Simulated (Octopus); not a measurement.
**Cl2 (chlorine), step by step**

We compute energy and forces (PZ81 LDA), then the polarisability (PZ81 LDA) of Cl2 (chlorine). 

The results are computed with Octopus 16.4.

**Experimental background.**

Molecular chlorine, $\mathrm{Cl_2}$: measured properties

Chlorine is a diatomic gas under ordinary conditions. The values below are compiled ones from reference works and describe the gaseous molecule.

Spectroscopy gives an equilibrium bond length of $0.1989\ \mathrm{nm}$ [7]. Another compilation has $1.99\ \text{Å}$ [2], and an old value from band spectra is $1.98\ \text{Å}$ [8]. The harmonic constant of the stretching vibration is listed as $559.7\ \mathrm{cm^{-1}}$ [2]. An older spectroscopic value of $564.9\ \mathrm{cm^{-1}}$ [7] is doubtful, since it lies above the usual harmonic constant of about $560\ \mathrm{cm^{-1}}$, and the observed fundamental is lower still.

The spectroscopic dissociation energy $D_0$ is $2.481\ \mathrm{eV}$ [7]. The bond dissociation energy at $298\ \mathrm{K}$, from thermochemical data, is $58.2\ \mathrm{kcal/mol}$ [5], or about $2.5\ \mathrm{eV}$; the same figure is also tabulated simply as the bond energy [6]. The value at $298\ \mathrm{K}$ is expected to exceed $D_0$ by about $0.04\ \mathrm{eV}$, because it includes the thermal enthalpy of the atoms and the molecule. A static calculation without spin-orbit coupling should give a well deeper than $D_0$ by roughly $0.1\ \mathrm{eV}$, about one third of it from zero-point energy and the rest from the spin-orbit lowering of the two free atoms.

The first ionization energy is given as $11.48 \pm 0.01\ \mathrm{eV}$ [1] and as $11.50\ \mathrm{eV}$ [2]. For the electron affinity there are two older values, $2.44\ \mathrm{eV}$ [13] and $2.5\ \mathrm{eV}$ [12]. Both are close to the accepted adiabatic affinity of about $2.4\ \mathrm{eV}$; the vertical affinity is much smaller, as the bond lengthens considerably in the anion.

The mean polarizability volume is $4.50\ \text{Å}^3$ from molar refraction [11]. Other compiled values are $4.6 \times 10^{-30}\ \mathrm{m^3}$ [10] and an older $46.1 \times 10^{-25}\ \mathrm{cm^3}$ [9], which agree with each other at about $4.6\ \text{Å}^3$.

The molar heat capacity of the gas at constant pressure is $34.13\ \mathrm{J\,K^{-1}\,mol^{-1}}$ at $288.15\ \mathrm{K}$ and $1\ \mathrm{atm}$ [4]. At constant volume it is $6.01\ \mathrm{cal\,K^{-1}\,mol^{-1}}$ at room temperature [3], slightly below the usual value of roughly $6.1$ in the same unit.

Sources

[1] a printed reference work, on ionization potentials of molecular species
[2] a printed reference work, on atomic polarizabilities and spectroscopic constants of diatomic molecules
[3] a printed reference work, on kinetic theory and specific heats of gases
[4] a printed reference work, on heat capacities of gases and energy equipartition
[5] a printed reference work, on bond dissociation energies of gaseous molecules
[6] a printed reference work, on lone pairs, electronegativity and diatomic bond energies
[7] a printed reference work, on molecular spectroscopy data for small molecules
[8] a printed reference work, on interatomic potentials and constants of diatomic molecules
[9] a printed reference work, on high-pressure gas chromatography with supercritical mobile phases
[10] a printed reference work, on induced dipole interactions and molecular polarizabilities
[11] a printed reference work, on dipole moments and polarizabilities of small molecules
[12] a printed reference work, on ionization and excitation processes in gas plasmas
[13] a printed reference work, on molecular dipole moments, polarizabilities and electron affinities

This is context; the session makes no direct comparison.

## 1. The structure to begin with

The species is Cl2 (2 atoms), typed as a singlet with charge 0. As SMILES, `ClCl`. The coordinates come from a PBE0-D4/def2-TZVP relaxation.

Bond lengths: Cl1–Cl2 1.982 Å.

## 2. Energy and forces at PZ81 LDA (scalar, in the pseudopotentials, hscv_lda potentials, box margin 3.49998 angstrom, extra states 0, grid spacing 0.239982 angstrom, mix field default) (run 1)

File geometry.xyz:

```xyz
2

Cl     0.845690    -0.281600     0.433600
Cl    -0.845690     0.281600    -0.433600
```

Launch:

```bash
OMP_NUM_THREADS=1 octopus > gs.log
```

The program printed:

```text
Version                : 16.4
[... 89 lines left out ...]
** Warning:
[... 35 lines left out ...]
Converged eigenvectors: 0
#  State  Eigenvalue [eV]  Occupation    Error
[... 11 lines left out ...]
Converged eigenvectors: 0
#  State  Eigenvalue [eV]  Occupation    Error
[... 90 lines left out ...]
Converged eigenvectors: 0
#  State  Eigenvalue [eV]  Occupation    Error
[... 11 lines left out ...]
Converged eigenvectors: 0
#  State  Eigenvalue [eV]  Occupation    Error
[... 8 lines left out ...]
Info: SCF converged in   30 iterations
[... 1 line left out ...]
**   Some of the states are not fully converged!
[... 1 line left out ...]
Octopus emitted 4 warnings.
```

Run time: 2.6 s. Hardware: 1 thread of Arm Neoverse V2, shared host; peak memory 0.069 GiB.

## 3. The response to a field at PZ81 LDA (scalar, in the pseudopotentials, hscv_lda potentials, box margin 3.49998 angstrom, extra states 0, frequencies ev (0) eV, grid spacing 0.239982 angstrom) (run 2)

geometry.xyz is that of step 2.

Launch:

```bash
OMP_NUM_THREADS=1 octopus > em_resp.log
```

The program printed:

```text
Version                : 16.4
[... 10 lines left out ...]
** Warning:
[... 80 lines left out ...]
** Warning:
[... 11 lines left out ...]
** Warning:
[... 9 lines left out ...]
** Warning:
[... 1 line left out ...]
** Warning:
[... 1 line left out ...]
** Warning:
[... 129 lines left out ...]
Info: SCF for response converged in   14 iterations.
[... 129 lines left out ...]
Info: SCF for response converged in   14 iterations.
[... 120 lines left out ...]
Info: SCF for response converged in   13 iterations.
[... 2 lines left out ...]
Octopus emitted 4 warnings.
[... 3 lines left out ...]
  or contact the octopus developers for details.
```

It took 2.6 s on 1 thread of Arm Neoverse V2, shared host; peak memory 0.069 GiB.

## 4. Summary of results

| quantity | value |
| --- | --- |
| run 1, PZ81 LDA: total energy | -30.08910 Eh |
| run 1, PZ81 LDA: dipole moment | 0.00 D |
| run 1, PZ81 LDA: HOMO energy | -7.31 eV |
| run 1, PZ81 LDA: largest force on an atom | 0.070 eV/Å |
| run 2, PZ81 LDA: mean static polarisability | 30.2 bohr³ |
